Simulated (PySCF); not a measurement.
**BCCD(T)/STO-6G run of SiF2 (SMILES F[Si]F)**

Aim: the energy change on altering one bond length of SiF2 at BCCD(T)/STO-6G, from 2 runs. The job is set up through a Python script.

The calculation is run with PySCF 2.14.0.

8 further runs of the same task are left out: 8 set aside as unsound or not needed.

**What is known from experiment.**

The species is the free difluorosilylene molecule, with a singlet ground state, X ¹A₁. All values are taken from reference works.

Geometry offers the most direct comparison. Microwave spectroscopy gives an equilibrium Si–F distance of 1.590 Å and an equilibrium F–Si–F angle of 100.8° [5], which correspond to the minimum of a calculated potential surface. The effective r₀ angle is 101.0° [4]. The rotational constants A₀ = 1.021, B₀ = 0.294 and C₀ = 0.228 cm⁻¹ [4] belong to the ground vibrational level, so constants computed from a static geometry differ from them by vibrational averaging.

For the gas, the symmetric stretch is given as 853 cm⁻¹ and the bend as 344 cm⁻¹ [3]. A second compilation puts the bend at 345 cm⁻¹, listed with matrix data but possibly from gas-phase work, and the symmetric and antisymmetric stretches of the matrix-isolated molecule at 851.5 and 864.6 cm⁻¹ [2]. These are observed fundamentals. Harmonic frequencies should lie above them, by roughly 10 cm⁻¹ for the stretches and less for the bend. The matrix values also contain a shift due to the host, which a calculation on the free molecule leaves out.

The electric dipole moment of the singlet is 1.23 ± 0.02 D [1].

Two excited states have r₀ structures from electronic spectroscopy. The triplet ³B₁ has a bond length of 1.586 Å and an angle of 113.1°, and the singlet ¹B₁ has 1.601 Å and 115.9° [3]. The origin T₀₀ of the triplet lies 26319.478 cm⁻¹ above the ground state [3]. It connects the lowest vibrational levels of the two states, so its counterpart is the adiabatic energy difference corrected for the change in zero-point energy, not the vertical excitation energy. The singlet A ¹B₁ is excited from the ground state at 225 nm in laser-induced fluorescence on fluorine-containing plasmas [6]. That wavelength marks a vibronic transition and is likewise no measure of the vertical energy.

The enthalpy of formation is much less settled. The values for the gas are −638 ± 6 kJ/mol at 298 K [9], −619 ± 17 kJ/mol from tensimetric work [7], −587.85 kJ/mol [8] and −582 kJ/mol from transpiration measurements [7]. The first two agree within their uncertainties. The last two are older values and carry less weight. With 56 kJ/mol between the extremes, the set can expose a gross error in a computed enthalpy but cannot rank good methods.

The first ionisation energy of 11.29 ± 0.1 eV, from retarding-potential-difference electron impact [10], is an old threshold. Later values are lower, near 10.8 eV, and it is a poor target for calculation.

Sources

[1] a printed reference work, on gas-phase electric dipole moments of inorganic molecules
[2] a printed reference work, on vibrational frequencies of triatomic metal halides
[3] a printed reference work, on spectroscopy of triatomic heavy carbene analogs
[4] a printed reference work, on rotational constants and geometry of small molecules
[5] a printed reference work, on gas-phase molecular structures of inorganic molecules
[6] a printed reference work, on laser-induced fluorescence detection of plasma species
[7] a printed reference work, on structures and heats of formation of silylenes
[8] a printed reference work, on thermochemical and exergy tables of inorganic chemicals
[9] a printed reference work, on enthalpies of formation of free radicals
[10] a printed reference work, on ionization and appearance potentials of silicon compounds

The runs below aren't set against these values.

## Step 1: The molecule

SiF2 has 3 atoms, charge 0, and is taken as a singlet. SMILES: `F[Si]F`. The shape is that of a PBE0-D4/def2-TZVP optimisation.

Bond lengths: F1–Si2 1.602 Å, Si2–F3 1.602 Å. Angles: F1–Si2–F3 100.6°.

## Step 2: The energy at BCCD(T)/STO-6G

The input, input.py:

```python
# F[Si]F
from pyscf import gto, scf, cc
from pyscf.cc.bccd import bccd_kernel_

molecule = gto.M(
    atom=[
    ('F', (0.166300, 1.246800, 0.229400)),
    ('Si', (-0.594900, -0.046400, -0.330100)),
    ('F', (0.428600, -1.200400, 0.100700)),
],
    verbose=3,
    basis='sto-6g',
    max_memory=1860,
)

mf = scf.RHF(molecule)
mf.conv_tol = 1e-10
mf.kernel()
if not mf.converged:
    mf = mf.newton().run(mf.mo_coeff, mf.mo_occ)

mycc = cc.CCSD(mf, frozen=7).run()
mycc = bccd_kernel_(mycc, diis=True)
e_t = mycc.ccsd_t()
e_final = mycc.e_tot + e_t
print('E(%s) = %.9f' % ('BCCD(T)', e_final))
```

Launch:

```console
$ OMP_NUM_THREADS=1 python input.py
```

Output:

```text
converged SCF energy = -485.819447721926
E(CCSD) = -485.8989864062616  E_corr = -0.07953868433606376
BCCD loop starts.

******** <class 'pyscf.cc.ccsd.CCSD'> ********
CC2 = 0
CCSD nocc = 9, nmo = 12
frozen orbitals 7
max_cycle = 50
direct = 0
conv_tol = 1e-07
conv_tol_normt = 1e-05
diis_space = 6
diis_start_cycle = 0
diis_start_energy_diff = 1e+09
Init E_corr(CCSD) = -0.0768248328064393
cycle = 1  E_corr(CCSD) = -0.0970587770245486  dE = -0.0202339442  norm(t1,t2) = 0.0841848
cycle = 2  E_corr(CCSD) = -0.0859837741076856  dE = 0.0110750029  norm(t1,t2) = 0.0277493
cycle = 3  E_corr(CCSD) = -0.0888330813622634  dE = -0.00284930725  norm(t1,t2) = 0.0177478
cycle = 4  E_corr(CCSD) = -0.0885684236829153  dE = 0.000264657679  norm(t1,t2) = 0.00573854
cycle = 5  E_corr(CCSD) = -0.0886445242617734  dE = -7.61005789e-05  norm(t1,t2) = 0.0011163
cycle = 6  E_corr(CCSD) = -0.0886603970583944  dE = -1.58727966e-05  norm(t1,t2) = 0.000359001
cycle = 7  E_corr(CCSD) = -0.0886680001940079  dE = -7.60313561e-06  norm(t1,t2) = 7.06685e-05
cycle = 8  E_corr(CCSD) = -0.0886682554328294  dE = -2.55238822e-07  norm(t1,t2) = 2.23448e-05
cycle = 9  E_corr(CCSD) = -0.0886685646910994  dE = -3.0925827e-07  norm(t1,t2) = 6.36544e-06
cycle = 10  E_corr(CCSD) = -0.0886685517529597  dE = 1.29381396e-08  norm(t1,t2) = 1.70937e-06
CCSD converged
E(CCSD) = -485.8966578502249  E_corr = -0.08866855175295975
BCC iter:    0  E:    -485.896657850225  dE:    2.329e-03  |t1|:    1.359e-02

******** <class 'pyscf.cc.ccsd.CCSD'> ********
CC2 = 0
CCSD nocc = 9, nmo = 12
frozen orbitals 7
max_cycle = 50
direct = 0
conv_tol = 1e-07
conv_tol_normt = 1e-05
diis_space = 6
diis_start_cycle = 0
diis_start_energy_diff = 1e+09
Init E_corr(CCSD) = -0.087115900619355
cycle = 1  E_corr(CCSD) = -0.0847577137584803  dE = 0.00235818686  norm(t1,t2) = 0.0133438
cycle = 2  E_corr(CCSD) = -0.0861740535903191  dE = -0.00141633983  norm(t1,t2) = 0.00330754
cycle = 3  E_corr(CCSD) = -0.0858614201304781  dE = 0.00031263346  norm(t1,t2) = 0.00204252
cycle = 4  E_corr(CCSD) = -0.0859048449368203  dE = -4.34248063e-05  norm(t1,t2) = 0.000506321
cycle = 5  E_corr(CCSD) = -0.0859016117401185  dE = 3.2331967e-06  norm(t1,t2) = 9.2636e-05
cycle = 6  E_corr(CCSD) = -0.0859001548032793  dE = 1.45693684e-06  norm(t1,t2) = 4.22757e-05
cycle = 7  E_corr(CCSD) = -0.0858994300376854  dE = 7.24765594e-07  norm(t1,t2) = 8.8625e-06
cycle = 8  E_corr(CCSD) = -0.0858993967498038  dE = 3.32878816e-08  norm(t1,t2) = 2.50274e-06
CCSD converged
E(CCSD) = -485.896961882052  E_corr = -0.08589939674980382
BCC iter:    1  E:    -485.896961882052  dE:   -3.040e-04  |t1|:    1.124e-03

******** <class 'pyscf.cc.ccsd.CCSD'> ********
CC2 = 0
CCSD nocc = 9, nmo = 12
frozen orbitals 7
max_cycle = 50
direct = 0
conv_tol = 1e-07
conv_tol_normt = 1e-05
diis_space = 6
diis_start_cycle = 0
diis_start_energy_diff = 1e+09
Init E_corr(CCSD) = -0.085992101538937
cycle = 1  E_corr(CCSD) = -0.086181089223525  dE = -0.000188987685  norm(t1,t2) = 0.00100031
cycle = 2  E_corr(CCSD) = -0.0860630090979823  dE = 0.000118080126  norm(t1,t2) = 0.000292578
cycle = 3  E_corr(CCSD) = -0.086091328040093  dE = -2.83189421e-05  norm(t1,t2) = 0.000189593
cycle = 4  E_corr(CCSD) = -0.0860889625961839  dE = 2.36544391e-06  norm(t1,t2) = 6.01461e-05
cycle = 5  E_corr(CCSD) = -0.0860899431349954  dE = -9.80538812e-07  norm(t1,t2) = 1.27467e-05
cycle = 6  E_corr(CCSD) = -0.0860900973473229  dE = -1.54212327e-07  norm(t1,t2) = 3.71672e-06
cycle = 7  E_corr(CCSD) = -0.0860901480636836  dE = -5.07163607e-08  norm(t1,t2) = 6.06584e-07
CCSD converged
E(CCSD) = -485.8969362363129  E_corr = -0.08609014806368365
BCC iter:    2  E:    -485.896936236313  dE:    2.565e-05  |t1|:    1.088e-05

******** <class 'pyscf.cc.ccsd.CCSD'> ********
CC2 = 0
CCSD nocc = 9, nmo = 12
frozen orbitals 7
max_cycle = 50
direct = 0
conv_tol = 1e-07
conv_tol_normt = 1e-05
diis_space = 6
diis_start_cycle = 0
diis_start_energy_diff = 1e+09
Init E_corr(CCSD) = -0.0860907376323664
cycle = 1  E_corr(CCSD) = -0.0860916296379496  dE = -8.92005583e-07  norm(t1,t2) = 7.36918e-06
cycle = 2  E_corr(CCSD) = -0.0860910761533586  dE = 5.53484591e-07  norm(t1,t2) = 2.52572e-06
cycle = 3  E_corr(CCSD) = -0.0860912660627046  dE = -1.89909346e-07  norm(t1,t2) = 1.50289e-06
cycle = 4  E_corr(CCSD) = -0.0860911958656031  dE = 7.01971015e-08  norm(t1,t2) = 7.27747e-07
CCSD converged
E(CCSD) = -485.8969360934013  E_corr = -0.08609119586560307
BCC iter:    3  E:    -485.896936093401  dE:    1.429e-07  |t1|:    2.984e-07
CCSD(T) correction = -0.0109928132598511
E(BCCD(T)) = -485.907928907
```

Run time: 0.76 s. Hardware: 1 thread of Intel Xeon 6975P-C (Granite Rapids), shared host; peak memory 0.1 GiB.

## Step 3: The distorted shape at the same level

The input, run.py:

```python
from pyscf import gto, cc
from pyscf.cc.bccd import bccd_kernel_

molecule = gto.M(
    atom=[
    ('F', (-0.038387, 1.477585, 0.143246)),
    ('Si', (-0.799587, 0.184385, -0.416254)),
    ('F', (0.428600, -1.200400, 0.100700)),
],
    max_memory=1860,
    verbose=3,
    charge=0,
    basis='sto-6g',
)

calc0 = molecule.RHF()
calc0.conv_tol = 1e-10
calc0.kernel()
if not calc0.converged:
    calc0 = calc0.newton().run(calc0.mo_coeff, calc0.mo_occ)

mycc = cc.CCSD(calc0, frozen=7).run()
mycc = bccd_kernel_(mycc, diis=True)
e_t = mycc.ccsd_t()
e_tot = mycc.e_tot + e_t
print('E(%s) = %.9f' % ('BCCD(T)', e_tot))
```

Launch:

```console
$ OMP_NUM_THREADS=1 python run.py
```

Output:

```text
converged SCF energy = -485.76666650225
E(CCSD) = -485.8604982658116  E_corr = -0.09383176356194105
BCCD loop starts.

******** <class 'pyscf.cc.ccsd.CCSD'> ********
CC2 = 0
CCSD nocc = 9, nmo = 12
frozen orbitals 7
max_cycle = 50
direct = 0
conv_tol = 1e-07
conv_tol_normt = 1e-05
diis_space = 6
diis_start_cycle = 0
diis_start_energy_diff = 1e+09
Init E_corr(CCSD) = -0.0888810690423939
cycle = 1  E_corr(CCSD) = -0.119493759149574  dE = -0.0306126901  norm(t1,t2) = 0.113792
cycle = 2  E_corr(CCSD) = -0.101381899859821  dE = 0.0181118593  norm(t1,t2) = 0.0456041
cycle = 3  E_corr(CCSD) = -0.106673958753253  dE = -0.00529205889  norm(t1,t2) = 0.0346194
cycle = 4  E_corr(CCSD) = -0.106791444115754  dE = -0.000117485363  norm(t1,t2) = 0.00864819
cycle = 5  E_corr(CCSD) = -0.106679282322409  dE = 0.000112161793  norm(t1,t2) = 0.00352872
cycle = 6  E_corr(CCSD) = -0.106872390083574  dE = -0.000193107761  norm(t1,t2) = 0.00164411
cycle = 7  E_corr(CCSD) = -0.106917848563629  dE = -4.54584801e-05  norm(t1,t2) = 0.00061397
cycle = 8  E_corr(CCSD) = -0.1069418892949  dE = -2.40407313e-05  norm(t1,t2) = 0.000319618
cycle = 9  E_corr(CCSD) = -0.106954434331777  dE = -1.25450369e-05  norm(t1,t2) = 0.000180451
cycle = 10  E_corr(CCSD) = -0.106951223996711  dE = 3.21033507e-06  norm(t1,t2) = 4.07196e-05
cycle = 11  E_corr(CCSD) = -0.106952741434853  dE = -1.51743814e-06  norm(t1,t2) = 1.88812e-05
cycle = 12  E_corr(CCSD) = -0.106951985534963  dE = 7.5589989e-07  norm(t1,t2) = 7.62888e-06
cycle = 13  E_corr(CCSD) = -0.10695209506236  dE = -1.09527397e-07  norm(t1,t2) = 3.1787e-06
cycle = 14  E_corr(CCSD) = -0.106952187239368  dE = -9.2177008e-08  norm(t1,t2) = 1.11918e-06
CCSD converged
E(CCSD) = -485.8567679121061  E_corr = -0.1069521872393682
BCC iter:    0  E:    -485.856767912106  dE:    3.730e-03  |t1|:    2.221e-02

******** <class 'pyscf.cc.ccsd.CCSD'> ********
CC2 = 0
CCSD nocc = 9, nmo = 12
frozen orbitals 7
max_cycle = 50
direct = 0
conv_tol = 1e-07
conv_tol_normt = 1e-05
diis_space = 6
diis_start_cycle = 0
diis_start_energy_diff = 1e+09
Init E_corr(CCSD) = -0.104081405766349
cycle = 1  E_corr(CCSD) = -0.0998033097685548  dE = 0.004278096  norm(t1,t2) = 0.0226815
cycle = 2  E_corr(CCSD) = -0.102551247783859  dE = -0.00274793802  norm(t1,t2) = 0.00660987
cycle = 3  E_corr(CCSD) = -0.101886824722556  dE = 0.000664423061  norm(t1,t2) = 0.00520867
cycle = 4  E_corr(CCSD) = -0.101894830555147  dE = -8.00583259e-06  norm(t1,t2) = 0.00123233
cycle = 5  E_corr(CCSD) = -0.101921724884749  dE = -2.68943296e-05  norm(t1,t2) = 0.000466667
cycle = 6  E_corr(CCSD) = -0.101902588021942  dE = 1.91368628e-05  norm(t1,t2) = 0.00022956
cycle = 7  E_corr(CCSD) = -0.10189618695335  dE = 6.40106859e-06  norm(t1,t2) = 0.000114345
cycle = 8  E_corr(CCSD) = -0.1018924647576  dE = 3.72219575e-06  norm(t1,t2) = 3.89437e-05
cycle = 9  E_corr(CCSD) = -0.101890914090849  dE = 1.55066675e-06  norm(t1,t2) = 1.87126e-05
cycle = 10  E_corr(CCSD) = -0.101891094869856  dE = -1.80779006e-07  norm(t1,t2) = 5.8697e-06
cycle = 11  E_corr(CCSD) = -0.101890894281923  dE = 2.00587933e-07  norm(t1,t2) = 2.71982e-06
cycle = 12  E_corr(CCSD) = -0.101891038414247  dE = -1.44132324e-07  norm(t1,t2) = 1.04539e-06
cycle = 13  E_corr(CCSD) = -0.10189103065599  dE = 7.75825663e-09  norm(t1,t2) = 4.14871e-07
CCSD converged
E(CCSD) = -485.8572786702236  E_corr = -0.1018910306559903
BCC iter:    1  E:    -485.857278670224  dE:   -5.108e-04  |t1|:    2.206e-03

******** <class 'pyscf.cc.ccsd.CCSD'> ********
CC2 = 0
CCSD nocc = 9, nmo = 12
frozen orbitals 7
max_cycle = 50
direct = 0
conv_tol = 1e-07
conv_tol_normt = 1e-05
diis_space = 6
diis_start_cycle = 0
diis_start_energy_diff = 1e+09
Init E_corr(CCSD) = -0.102053735473886
cycle = 1  E_corr(CCSD) = -0.102412958101918  dE = -0.000359222628  norm(t1,t2) = 0.00203428
cycle = 2  E_corr(CCSD) = -0.102162815214088  dE = 0.000250142888  norm(t1,t2) = 0.000754428
cycle = 3  E_corr(CCSD) = -0.102230118619224  dE = -6.73034051e-05  norm(t1,t2) = 0.000626455
cycle = 4  E_corr(CCSD) = -0.102234062183152  dE = -3.94356393e-06  norm(t1,t2) = 0.000159083
cycle = 5  E_corr(CCSD) = -0.102231531113136  dE = 2.53107002e-06  norm(t1,t2) = 5.721e-05
cycle = 6  E_corr(CCSD) = -0.102236323747603  dE = -4.79263447e-06  norm(t1,t2) = 3.18786e-05
cycle = 7  E_corr(CCSD) = -0.102236705523711  dE = -3.81776108e-07  norm(t1,t2) = 1.05516e-05
cycle = 8  E_corr(CCSD) = -0.102237025558422  dE = -3.20034711e-07  norm(t1,t2) = 4.32578e-06
cycle = 9  E_corr(CCSD) = -0.102237051307768  dE = -2.57493464e-08  norm(t1,t2) = 2.38507e-06
CCSD converged
E(CCSD) = -485.8572266486838  E_corr = -0.1022370513077684
BCC iter:    2  E:    -485.857226648684  dE:    5.202e-05  |t1|:    1.534e-04

******** <class 'pyscf.cc.ccsd.CCSD'> ********
CC2 = 0
CCSD nocc = 9, nmo = 12
frozen orbitals 7
max_cycle = 50
direct = 0
conv_tol = 1e-07
conv_tol_normt = 1e-05
diis_space = 6
diis_start_cycle = 0
diis_start_energy_diff = 1e+09
Init E_corr(CCSD) = -0.102241782276811
cycle = 1  E_corr(CCSD) = -0.102249558618748  dE = -7.77634194e-06  norm(t1,t2) = 0.000158795
cycle = 2  E_corr(CCSD) = -0.102244053581206  dE = 5.50503754e-06  norm(t1,t2) = 4.74562e-05
cycle = 3  E_corr(CCSD) = -0.102245226218127  dE = -1.17263692e-06  norm(t1,t2) = 3.74336e-05
cycle = 4  E_corr(CCSD) = -0.102245777416906  dE = -5.51198779e-07  norm(t1,t2) = 9.22187e-06
cycle = 5  E_corr(CCSD) = -0.102245453424783  dE = 3.23992123e-07  norm(t1,t2) = 3.04388e-06
cycle = 6  E_corr(CCSD) = -0.102245593142672  dE = -1.39717889e-07  norm(t1,t2) = 1.27617e-06
cycle = 7  E_corr(CCSD) = -0.102245554614332  dE = 3.852834e-08  norm(t1,t2) = 4.57183e-07
CCSD converged
E(CCSD) = -485.8572249138801  E_corr = -0.1022455546143321
BCC iter:    3  E:    -485.857224913880  dE:    1.735e-06  |t1|:    1.691e-05

******** <class 'pyscf.cc.ccsd.CCSD'> ********
CC2 = 0
CCSD nocc = 9, nmo = 12
frozen orbitals 7
max_cycle = 50
direct = 0
conv_tol = 1e-07
conv_tol_normt = 1e-05
diis_space = 6
diis_start_cycle = 0
diis_start_energy_diff = 1e+09
Init E_corr(CCSD) = -0.10224569515028
cycle = 1  E_corr(CCSD) = -0.102245882125791  dE = -1.86975511e-07  norm(t1,t2) = 1.53671e-05
cycle = 2  E_corr(CCSD) = -0.102245648311915  dE = 2.33813875e-07  norm(t1,t2) = 5.52715e-06
cycle = 3  E_corr(CCSD) = -0.102245761537666  dE = -1.13225751e-07  norm(t1,t2) = 4.59274e-06
cycle = 4  E_corr(CCSD) = -0.102245708544448  dE = 5.29932183e-08  norm(t1,t2) = 1.11038e-06
CCSD converged
E(CCSD) = -485.8572247859584  E_corr = -0.1022457085444478
BCC iter:    4  E:    -485.857224785958  dE:    1.279e-07  |t1|:    1.863e-06
CCSD(T) correction = -0.0133256956080227
E(BCCD(T)) = -485.870550482
```

It took 0.82 s on 1 thread of Intel Xeon 6975P-C (Granite Rapids), shared host; peak memory 0.12 GiB.

## Step 4: Outcome

Level: BCCD(T)/STO-6G, 7 core orbitals frozen.

| quantity | value |
| --- | --- |
| first shape: total energy | -485.90793 Eh |
| first shape: correlation energy (7 core orbitals frozen) | -88.5 mEh |
| first shape: (T) correction | -10.99 mEh |
| distorted shape: total energy | -485.87055 Eh |
| distorted shape: correlation energy (7 core orbitals frozen) | -103.9 mEh |
| distorted shape: (T) correction | -13.33 mEh |
| energy change with the Si2–F3 bond stretched from 1.602 to 1.922 Å | 1.017 eV |

What this shows: With the Si2–F3 bond stretched from 1.602 to 1.922 Å the energy rises by 1.02 eV (98 kJ/mol). The first shape isn't relaxed at this level, so the change isn't measured from a minimum. The minimal basis adds a large error of its own. The triples (first shape) make up 12.4 % of the correlation energy. The triples (distorted shape) make up 12.8 % of the correlation energy.
